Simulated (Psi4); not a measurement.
# SiH (SMILES [SiH]): UTPSS/def2-QZVPD (sweep point 6)

What is the vertical ionisation energy of SiH at UTPSS/def2-QZVPD (sweep point 6)? 

The calculation is run with Psi4 1.11.

**Experimental background.**

Silylidyne, SiH: measured properties of the free radical

All values refer to the gas-phase diatomic molecule and, apart from the plasma measurement, describe its ground state. All are taken from reference works.

Electronic spectroscopy gives the rotational constant of the X ²Π state, B_e = 7.500 cm⁻¹ [5]. For ²⁸SiH this constant corresponds to the compiled bond lengths, which are 1.520 Å [2] and 1.521 Å [3].

For the vibration, molecular spectroscopy gives a harmonic wavenumber ω_e of 2045 cm⁻¹ for ²⁸SiH [4], while another compilation has 2041.8 cm⁻¹ [2]. Both are harmonic constants, so they compare directly with a calculated harmonic frequency and not with an anharmonic fundamental.

Laser-induced fluorescence detects the radical in silane or disilane plasmas, where it is excited from X ²Π to A ²Δ at 413 nm [6]. This corresponds to a photon energy of about 3.0 eV.

The compiled dissociation energy D₀ is 3.06 eV [4]. It is counted from the lowest vibrational level, so a well depth calculated without zero-point energy should be larger by roughly 0.13 eV, which far exceeds the last digit quoted.

Compiled thermochemical data give an enthalpy of formation from the elements of 376.6 ± 8.4 kJ/mol at 298 K [1]. That uncertainty, nearly 0.1 eV, limits how closely the value can test a calculated energy.

Sources

[1] a printed reference work, on enthalpies of formation of free radicals
[2] a printed reference work, on ab initio calculations of small molecule properties
[3] a printed reference work, on bond force constants and lengths of diatomic molecules
[4] a printed reference work, on spectroscopic constants of diatomic molecules
[5] a printed reference work, on spectroscopic constants of diatomic molecules
[6] a printed reference work, on laser-induced fluorescence detection of plasma species

This is context; the session makes no direct comparison.

### Step 1. The system as given

The species is SiH (2 atoms), meant as a doublet with charge 0. As SMILES, `[SiH]`. Geometry: relaxed at GFN2-xTB.

Bond lengths: Si1–H2 1.517 Å.

### Step 2. A single-point energy at UTPSS/def2-QZVPD (sweep point 6)

File input.inp:

```
memory 1600 MB

molecule m {
  0 2
  Si     0.000000     0.000000     0.000000
  H      0.000000     0.000000     1.516560
  units angstrom
  symmetry c1
}

set reference uks
set puream true
set scf_type pk
set dft_radial_points 99
set dft_spherical_points 590
set maxiter 150

energy("tpss/def2-QZVPD")
```

Started as:

```console
$ psi4 -i input.inp -o input.out -n 1
```

input.out (excerpt; [...] marks lines left out):

```text
[...]
  Running in c1 symmetry.
[...]
  Nuclear repulsion =    4.885056278274516
[...]
  Multiplicity = 2
[...]
  Nalpha       = 8
  Nbeta        = 7
[...]
    Number of basis functions: 109
[...]
   @UKS iter   1:  -289.98582695980787   -3.09974e-01   3.06548e-03 ADIIS/DIIS
[...]
   @UKS iter   7:  -290.02090027310356   -2.02548e-07   8.97244e-07 DIIS
[...]
   @S^2 Observed:                7.581390251E-01
[...]
    Orbital Energies [Eh]
    ---------------------
    Alpha Occupied:
       1A    -65.702214     2A     -5.139261     3A     -3.519975
       4A     -3.513740     5A     -3.507734     6A     -0.453339
       7A     -0.255289     8A     -0.171262
    Alpha Virtual:
       9A     -0.149449    10A     -0.002640    11A      0.018448
      12A      0.056855    13A      0.057226    14A      0.059546
      15A      0.059605    16A      0.060940    17A      0.094446
      18A      0.098575    19A      0.123598    20A      0.186718
      21A      0.190674    22A      0.200622    23A      0.206165
      24A      0.213923    25A      0.250334    26A      0.251995
[...]
  @UKS Final Energy:  -290.02090027310356
   => Energetics <=
    Nuclear Repulsion Energy =              4.8850562782745159
    One-Electron Energy =                -411.0581648078894546
    Two-Electron Energy =                 137.3669021145517490
    DFT Exchange-Correlation Energy =     -21.2146938580404054
    Empirical Dispersion Energy =           0.0000000000000000
    VV10 Nonlocal Energy =                  0.0000000000000000
    Total Energy =                       -290.0209002731035639
[...]
 Multipole Moments:
 ------------------------------------------------------------------------------------
     Multipole            Electronic (a.u.)      Nuclear  (a.u.)        Total (a.u.)
 ------------------------------------------------------------------------------------
 L = 1.  Multiply by 2.5417464519 to convert [e a0] to [Debye]
 Dipole X            :         -0.0000000            0.0000000           -0.0000000
 Dipole Y            :         -0.0000000            0.0000000           -0.0000000
 Dipole Z            :         -1.3011817            1.3711443            0.0699627
 Magnitude           :                                                    0.0699627
[...]
```

It took 17 s on 1 thread of Intel Xeon 6975P-C (Granite Rapids), shared host; peak memory 0.62 GiB.

### Step 3. The singlet cation at the same level

File hsi.dat:

```
memory 1600 MB

molecule m {
  1 1
  Si     0.000000     0.000000     0.000000
  H      0.000000     0.000000     1.516560
  symmetry c1
}

set globals {
  basis                def2-QZVPD
  puream               true
  scf_type             pk
  dft_radial_points    99
  dft_spherical_points 590
}

energy("tpss")
```

Started as:

```console
$ psi4 hsi.dat hsi.out -n 1
```

hsi.out (excerpt; [...] marks lines left out):

```text
[...]
  Running in c1 symmetry.
[...]
  Nuclear repulsion =    4.885056278274516
[...]
  Multiplicity = 1
[...]
  Nalpha       = 7
  Nbeta        = 7
[...]
    Number of basis functions: 109
[...]
   @RKS iter   1:  -289.70816432971185   -3.23116e-02   2.39854e-03 ADIIS/DIIS
[...]
   @RKS iter   6:  -289.72407427719730   -5.71358e-08   9.71606e-07 DIIS
[...]
    Orbital Energies [Eh]
    ---------------------
    Doubly Occupied:
       1A    -66.059502     2A     -5.489717     3A     -3.869042
       4A     -3.869042     5A     -3.854341     6A     -0.738621
       7A     -0.532391
[...]
  @RKS Final Energy:  -289.72407427719730
   => Energetics <=
    Nuclear Repulsion Energy =              4.8850562782745159
    One-Electron Energy =                -406.1144396153496814
    Two-Electron Energy =                 132.4613979738771263
    DFT Exchange-Correlation Energy =     -20.9560889139993058
    Empirical Dispersion Energy =           0.0000000000000000
    VV10 Nonlocal Energy =                  0.0000000000000000
    Total Energy =                       -289.7240742771973032
[...]
 Multipole Moments:
 ------------------------------------------------------------------------------------
     Multipole            Electronic (a.u.)      Nuclear  (a.u.)        Total (a.u.)
 ------------------------------------------------------------------------------------
 L = 1.  Multiply by 2.5417464519 to convert [e a0] to [Debye]
 Dipole X            :         -0.0000000            0.0000000           -0.0000000
 Dipole Y            :          0.0000000            0.0000000            0.0000000
 Dipole Z            :         -1.1862291            1.3711443            0.1849153
 Magnitude           :                                                    0.1849153
[...]
```

Wall time 11 s (1 thread of Intel Xeon 6975P-C (Granite Rapids), shared host); peak memory 0.61 GiB.

### Step 4. Outcome

Level: UTPSS/def2-QZVPD (sweep point 6).

| quantity | value |
| --- | --- |
| doublet SiH: total energy | -290.02090 Eh |
| doublet SiH: dipole moment | 0.18 D |
| doublet SiH: HOMO energy (highest over α and β) | -4.66 eV |
| doublet SiH: LUMO energy (lowest over α and β) | -4.07 eV |
| doublet SiH: ⟨S²⟩ | 0.758 |
| singlet cation: total energy | -289.72407 Eh |
| singlet cation: HOMO energy | -14.49 eV |
| singlet cation: LUMO energy | -11.41 eV |
| singlet cation: HOMO–LUMO gap | 3.08 eV |
| vertical ionisation energy (to the singlet cation) | 8.077 eV |

Removing an electron at fixed nuclei costs 8.08 eV (186 kcal/mol). 
